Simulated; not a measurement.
# GeO (SMILES [O]=[Ge]): RPA@PBE/STO-3G

What is the vertical ionisation energy of GeO at RPA@PBE/STO-3G? 

Program for the calculation: unnamed code.

28 further runs of the same task are left out: 24 that didn't finish, 4 set aside as unsound or not needed.

**Experimental background.**

Germanium monoxide is a closed-shell diatomic with ten valence electrons, isovalent with CO and SiO, and it has a short, strong and polar multiple bond.

The equilibrium Ge–O distance in the X ¹Σ⁺ ground state, compiled from spectroscopy, is 1.625 Å [2]. Two other reference works give 1.651 Å [3] and 1.650 Å [4] for the gaseous molecule. These are old values, too long by about 0.03 Å, and the shorter distance is the one to set beside a computed equilibrium geometry.

The harmonic wavenumber ωₑ of the ground state is 986.49 cm⁻¹, also a compiled spectroscopic value [2]. The observed stretching fundamental of ⁷⁴Ge¹⁶O in an inert gas matrix is 973 cm⁻¹ [5]. The two are different quantities: anharmonicity lowers the fundamental by roughly 9 cm⁻¹, and the matrix can shift it further. A harmonic calculation therefore belongs beside ωₑ.

For the strength of the bond, reference works give 669 kJ/mol [6] and, in an older compilation, a dissociation energy of 6.89 eV [7]; on a common scale they differ by about 4 kJ/mol. Both are somewhat higher than the later accepted value of roughly 660 kJ/mol. The polarity of the bond appears in a total dipole moment of 3.282 D for the gaseous molecule [1].

The compiled standard entropy of the gas, 219.91 J/(mol K) [8], is an old value, lower than later tables by about 4 J/(mol K).

Sources

[1] a printed reference work, on electric dipole moments of small molecules
[2] a printed reference work, on spectroscopic constants of ground-state diatomic molecules
[3] a printed reference work, on bond energies and lengths of gaseous monoxides
[4] a printed reference work, on bond properties of heteronuclear diatomic molecules
[5] a printed reference work, on vibrational frequencies of diatomic molecules and radicals
[6] a printed reference work, on melting points, boiling points and bond dissociation energies
[7] a printed reference work, on electron affinities and diatomic molecule dissociation energies
[8] a printed reference work, on germanium electrode potentials and thermodynamic data

This is context; the session makes no direct comparison.

## Step 1: The system as given

GeO: 2 atoms, total charge 0, spin state singlet. As SMILES, `[O]=[Ge]`. Geometry: relaxed at PBE0-D4/def2-TZVP.

Bond lengths: O1–Ge2 1.623 Å.

## Step 2: A single-point energy at RPA@PBE/STO-3G

Contents of molecule.yaml:

```yaml
crystal:
  periodic: [false, false, false]
  atoms:
    - symbol: O
      position_ang: [-0.000000, -0.000000, -0.023040]
    - symbol: Ge
      position_ang: [0.000000, 0.000000, 1.599530]
basis:
  gaussian:
    orbitals: STO-3G
accuracy: high
hamiltonian:
  xc: pbe
correlation:
  method: rpa
  frozen_orbitals: {Ge: 9, O: 1}
```

On the command line:

```sh
$ dft run molecule.yaml --threads 1 --pin off --max-ram 3480MiB --events-out events.jsonl --progress --plain --runs-dir runs
```

Log:

```text
Warning: RAYON_NUM_THREADS=1 ignored (pool sized by the plan → 1); use --threads N
Functional definition: PBE
  name "PBE"
  parameter kappa = 0.804
  parameter beta = 0.06672455060314922
  exchange = pbe_x(kappa = kappa, mu = beta*pi^2/3)
  correlation = pbe_c(beta = beta)
303 factors; integrals over basis functions are off by at most 2.6e-8 eV
mean field evaluation 1: about -57632.5309 eV, gradient 2.3e2 eV
mean field evaluation 2: about -57632.5123 eV, gradient 2.3e2 eV
mean field evaluation 4: about -57816.8345 eV, gradient 5.4e1 eV
mean field evaluation 8: about -57869.5650 eV, gradient 3.1e1 eV
mean field evaluation 16: about -57872.2447 eV, gradient 9.9e-3 eV
mean field evaluation 32: about -57795.7570 eV, gradient 7.5e1 eV
mean field evaluation 64: about -57820.8937 eV, gradient 6.8e1 eV
mean field -57872.24466863 eV, -2126.7657643559 hartree, gradient 2.1e-8 eV, S^2 0.000000; 2 other end points of the search recorded, 0 dependent functions left out
10 core orbitals not correlated: weight in the atoms' cores, before any rotation towards them, 1.000 or more for the frozen orbitals, at most 0.000 for the correlated occupied ones
reference -57837.59411112 eV, -2125.4923798543 hartree; 10, 10 occupied and 3, 3 virtual orbitals, 303 factors
Total energy: -57844.45451668 eV, -2125.7444951086 hartree
```

Run time: 1.4 s. Hardware: 1 thread of Arm Neoverse V2, shared host.

## Step 3: The doublet cation

Contents of molecule.yaml:

```yaml
crystal:
  periodic: [false, false, false]
  atoms:
    - {symbol: O, position_ang: [-0.000000, -0.000000, -0.023040]}
    - {symbol: Ge, position_ang: [0.000000, 0.000000, 1.599530]}
basis:
  gaussian: {orbitals: STO-3G}
total_charge: 1
magnetization: {spin_polarized: true, initial_magnetization: 1}
hamiltonian: {xc: {name: PBE}}
correlation: {method: rpa, frozen_orbitals: {Ge: 9, O: 1}}
accuracy: high
```

On the command line:

```sh
$ dft run molecule.yaml --threads 1 --pin off --max-ram 3480MiB --events-out events.jsonl --progress --plain --runs-dir runs
```

Log, shortened:

```text
Warning: RAYON_NUM_THREADS=1 ignored (pool sized by the plan → 1); use --threads N
Functional definition: PBE
  name "PBE"
[...]
303 factors; integrals over basis functions are off by at most 2.6e-8 eV
[...]
mean field -57864.56076834 eV, -2126.4833862285 hartree, gradient 5.6e-8 eV, S^2 0.752026; 6 other end points of the search recorded, 0 dependent functions left out
10 core orbitals not correlated: weight in the atoms' cores, before any rotation towards them, 1.000 or more for the frozen orbitals, at most 0.000 for the correlated occupied ones
reference -57830.08939119 eV, -2125.2165864837 hartree; 10, 9 occupied and 3, 4 virtual orbitals, 303 factors
Total energy: -57837.77113031 eV, -2125.4988851897 hartree
```

Run time: 5.4 s. Hardware: 1 thread of Arm Neoverse V2, shared host; peak memory 0.11 GiB.

## Step 4: Outcome

At RPA@PBE/STO-3G, 10 core orbitals frozen:

| quantity | value |
| --- | --- |
| singlet GeO: total energy | -2125.74450 Eh |
| singlet GeO: RPA correlation energy (valence) | -252.1 mEh |
| doublet cation: total energy | -2125.49889 Eh |
| doublet cation: RPA correlation energy (valence) | -282.3 mEh |
| doublet cation: ⟨S²⟩ of the reference determinant | 0.752 |
| vertical ionisation energy (to the doublet cation) | 6.683 eV |

In words: The vertical ionisation energy comes to 6.68 eV (154 kcal/mol). In a minimal basis such a difference can be off by several eV, whatever the method.
